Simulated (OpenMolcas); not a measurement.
**One shape, several levels: NClO (nitrosyl chloride)**

Wanted: a comparison of 6 runs (HF/STO-3G, HF/3-21G, B3LYP/6-31G*, BHLYP/cc-pVTZ, M06-L/cc-pVTZ, revPBE/cc-pVTZ) of NClO (nitrosyl chloride). 

Program for the calculation: OpenMolcas 26.06.

**Experimental background.**

Nitrosyl chloride is a bent triatomic molecule in which nitrogen is the central atom, bonded to oxygen and to chlorine. The properties below refer to the gas and are compiled values from reference works.

The Cl–N–O angle is 113.3° in the r0 structure, which is an effective geometry for the ground vibrational level [6]. The rotational constants of that level are A0 = 2.849 cm⁻¹, B0 = 0.191 cm⁻¹ and C0 = 0.179 cm⁻¹ [6]. Since B0 and C0 differ by only 0.012 cm⁻¹ while A0 is some fifteen times larger, the molecule is a near-prolate asymmetric top. Its total dipole moment is 1.9 D [5], and its first ionisation energy is 10.87 ± 0.01 eV [4].

The enthalpy of formation of the gas from the elements is 51.71 kJ/mol at 298.15 K [1]; a second work lists the standard value as 51.7 kJ/mol [3]. For the ideal gas at 0 K it is 12.83 ± 0.2 kcal/mol [2], or about 54 kJ/mol. The difference of about 2 kJ/mol between the two temperatures is in line with the heat contents involved, as the elements together take up slightly more heat on warming than the compound does. Zero-point motion makes the 0 K enthalpy higher, by roughly 0.7 kcal/mol, than the static energy difference between the molecule and its elements.

Sources

[1] a printed reference work, on standard thermodynamic data of inorganic substances
[2] a printed reference work, on enthalpies of formation of small gas molecules
[3] a printed reference work, on standard thermodynamic properties of inorganic substances
[4] a printed reference work, on gas-phase ionization energies and ion thermochemistry of chlorine compounds
[5] a printed reference work, on dielectric and surface properties of inorganic substances
[6] a printed reference work, on rotational constants and geometry of small molecules

This is context; the session makes no direct comparison.

**1. Starting point**

NClO has 3 atoms, charge 0, and is taken as a singlet. SMILES: `O=NCl`. Geometry: relaxed at PBE0-D4/def2-TZVP.

Bond lengths: O1–N2 1.127 Å, N2–Cl3 1.944 Å. Angles: O1–N2–Cl3 113.9°.

**2. Energy and forces at HF/STO-3G (run 1)**

File test.input:

```
* ClNO Hartree-Fock

&GATEWAY
  BasLib=$CurrDir
  Coord
  3
  bohr
  O      1.88987730    -0.63935104     0.97109246
  N      0.09836024    -1.13298530    -0.06772778
  Cl    -1.98823755     1.77237413    -0.90336468
  Basis=STO-3G
  Group=NoSym

&SEWARD

&SCF
  Thresholds=1e-10 1e-07 1e-07 1e-05
  PrOrbitals=1

&ALASKA
```

The basis set STO-3G is read from a file made from the Basis Set Exchange's data (not shown).

Launch:

```bash
$ export MOLCAS_MEM=1860
$ pymolcas test.input > test.log
```

The log of the run:

```text
--- Start Module: gateway ---
[...]
--- Stop Module: gateway /rc=_RC_ALL_IS_WELL_ ---
[...]
      Basis functions           19
[...]
--- Start Module: scf ---
[...]
       Convergence after  15 Iterations
[...]
::    Total SCF energy                               -582.0589294991
[...]
      Total spin, S                                     0.0000000000
[...]
      Total electronic charge=   32.000000
      Total            charge=   -0.000000
[...]
      Dipole Moment (debye):
      Origin of the operator (angstrom)=   -0.3089    0.2923   -0.1385
                   X=  1.7463E+00               Y= -1.4030E+00               Z=  8.0995E-01           Total=  2.3820E+00
      Quadrupole Moment (debye*angstrom):
[...]
--- Stop Module: scf /rc=_RC_ALL_IS_WELL_ ---
--- Start Module: alaska ---
[...]
 *              Molecular gradients               *
 **************************************************
  Irreducible representation: a
 ------------------------------------------------------------------------------------------
                              X                       Y                       Z
 ------------------------------------------------------------------------------------------
  O1               -1.63789651697341E-01   -5.35479797463129E-02   -9.58795059042590E-02
  N2                1.77344027055194E-01    4.19020351797528E-02    1.02084966728779E-01
  CL3              -1.35543753578524E-02    1.16459445665509E-02   -6.20546082453721E-03
 ------------------------------------------------------------------------------------------
--- Stop Module: alaska /rc=_RC_ALL_IS_WELL_ ---
[...]
```

Run time: 2.8 s. Hardware: 1 thread of Arm Neoverse N1, shared host; peak memory 0.37 GiB.

**3. Energy and gradient at HF/3-21G (run 2)**

File run.input:

```
* ClNO Hartree-Fock
&GATEWAY
BasLib=$CurrDir
Coord
3
angstrom
O        1.000080      -0.338330       0.513880
N        0.052050      -0.599550      -0.035840
Cl      -1.052130       0.937900      -0.478040
Basis=3-21G
Group=NoSym
&SEWARD
&SCF
Thresholds=1e-10 1e-07 1e-07 1e-05
PrOrbitals=1 1
&ALASKA
```

The basis set 3-21G is read from a file made from the Basis Set Exchange's data (not shown).

Launch:

```bash
$ export MOLCAS_MEM=1860
$ pymolcas run.input > run.log
```

The log of the run:

```text
--- Start Module: gateway ---
[...]
--- Stop Module: gateway /rc=_RC_ALL_IS_WELL_ ---
[...]
      Basis functions           31
[...]
--- Start Module: scf ---
[...]
       Convergence after  15 Iterations
[...]
::    Total SCF energy                               -585.7509547422
[...]
      Total spin, S                                     0.0000000000
[...]
      Total electronic charge=   32.000000
      Total            charge=   -0.000000
[...]
      Dipole Moment (debye):
      Origin of the operator (angstrom)=   -0.3089    0.2923   -0.1385
                   X=  1.2000E+00               Y= -1.4653E+00               Z=  5.0268E-01           Total=  1.9595E+00
      Quadrupole Moment (debye*angstrom):
[...]
--- Stop Module: scf /rc=_RC_ALL_IS_WELL_ ---
--- Start Module: alaska ---
[...]
 *              Molecular gradients               *
 **************************************************
  Irreducible representation: a
 ------------------------------------------------------------------------------------------
                              X                       Y                       Z
 ------------------------------------------------------------------------------------------
  O1               -1.93825172698521E-02   -9.69514637265179E-03   -1.17073528019827E-02
  N2                1.23953919628530E-02    2.31626455499097E-02    9.31123746144946E-03
  CL3               6.98712530699730E-03   -1.34674991772616E-02    2.39611534053497E-03
 ------------------------------------------------------------------------------------------
--- Stop Module: alaska /rc=_RC_ALL_IS_WELL_ ---
[...]
```

Run time: 2.9 s. Hardware: 1 thread of Arm Neoverse N1, shared host; peak memory 0.37 GiB.

Runs 3 to 5 aren't shown in full; the table further down has their settings and results.

**4. Energy and forces at revPBE/cc-pVTZ (run 6)**

File calc.input:

```
&GATEWAY
 BASLIB = $CurrDir
 COORD
 3
 angstrom
 O        1.000080      -0.338330       0.513880
 N        0.052050      -0.599550      -0.035840
 Cl      -1.052130       0.937900      -0.478040
 BASIS = cc-pVTZ
 GROUP = NoSym

&SEWARD
 GRIDINPUT
 Grid=UltraFine
 End of Grid

&SCF
 KSDFT = revPBE
 THRESHOLDS = 1e-10 1e-07 1e-07 1e-05
 PRORBITALS = 1 2

&ALASKA
```

The basis set cc-pVTZ is read from a file made from the Basis Set Exchange's data (not shown).

Launch:

```bash
$ export MOLCAS_MEM=1860
$ pymolcas calc.input > calc.log
```

The log of the run:

```text
--- Start Module: gateway ---
[...]
--- Stop Module: gateway /rc=_RC_ALL_IS_WELL_ ---
[...]
      Basis functions           94
[...]
--- Start Module: scf ---
[...]
       Convergence after  21 Iterations
[...]
::    Total KS-DFT energy                            -590.0593381643
[...]
      Total spin, S                                     0.0000000000
[...]
      Total electronic charge=   32.000000
      Total            charge=   -0.000000
[...]
      Dipole Moment (debye):
      Origin of the operator (angstrom)=   -0.3089    0.2923   -0.1385
                   X=  1.2450E+00               Y= -1.0372E+00               Z=  5.7345E-01           Total=  1.7189E+00
      Quadrupole Moment (debye*angstrom):
[...]
--- Stop Module: scf /rc=_RC_ALL_IS_WELL_ ---
[...]
--- Start Module: alaska ---
[...]
 *              Molecular gradients               *
 **************************************************
  Irreducible representation: a
 ------------------------------------------------------------------------------------------
                              X                       Y                       Z
 ------------------------------------------------------------------------------------------
  O1               -4.27016181418409E-02   -8.60256142177640E-03   -2.44205395078740E-02
  N2                3.18419410929991E-02    2.10072387712064E-02    1.97793592863400E-02
  CL3               1.08596770487779E-02   -1.24046773494033E-02    4.64118022154292E-03
 ------------------------------------------------------------------------------------------
--- Stop Module: alaska /rc=_RC_ALL_IS_WELL_ ---
[...]
```

Wall time 44 s (1 thread of Arm Neoverse N1, shared host); peak memory 0.52 GiB.

**5. All runs side by side**

| run | level | Cartesian functions | integration grid | energy (Eh) | dipole moment (D) | HOMO energy (eV) | LUMO energy (eV) | wall time |
| --- | --- | --- | --- | --- | --- | --- | --- | --- |
| 1 | HF/STO-3G | no | – | -582.058929 | 2.38 | -9.44 | 4.00 | 2.8 s |
| 2 | HF/3-21G | no | – | -585.750955 | 1.96 | -11.65 | 1.12 | 2.9 s |
| 3 | B3LYP/6-31G* (Cartesian functions) | yes | UltraFine | -590.083862 | 1.86 | -8.26 | -3.79 | 14 s |
| 4 | BHLYP/cc-pVTZ | no | UltraFine | -590.075976 | 1.82 | -9.79 | -2.23 | 41 s |
| 5 | M06-L/cc-pVTZ | no | UltraFine | -590.140052 | 1.92 | -7.47 | -4.55 | 56 s |
| 6 | revPBE/cc-pVTZ | no | UltraFine | -590.059338 | 1.72 | -7.15 | -4.60 | 44 s |

**6. Results**

```
                       quantity          value
            run 6: total energy  -590.05934 Eh
           run 6: dipole moment         1.72 D
             run 6: HOMO energy       -7.15 eV
             run 6: LUMO energy       -4.60 eV
           run 6: HOMO–LUMO gap        2.55 eV
run 6: largest force on an atom     2.568 eV/Å
```

In words: The dipole moment runs from 1.72 D (revPBE/cc-pVTZ) to 2.38 D (HF/STO-3G). The two ends differ in method and basis. The HOMO–LUMO gap runs from 2.55 eV (revPBE/cc-pVTZ) to 13.44 eV (HF/STO-3G). Totals of different functionals can't be ranked against each other. In run 1 the basis is minimal, so dipoles, gaps and forces are rough. All runs together took 2.7 min, the longest 56 s.
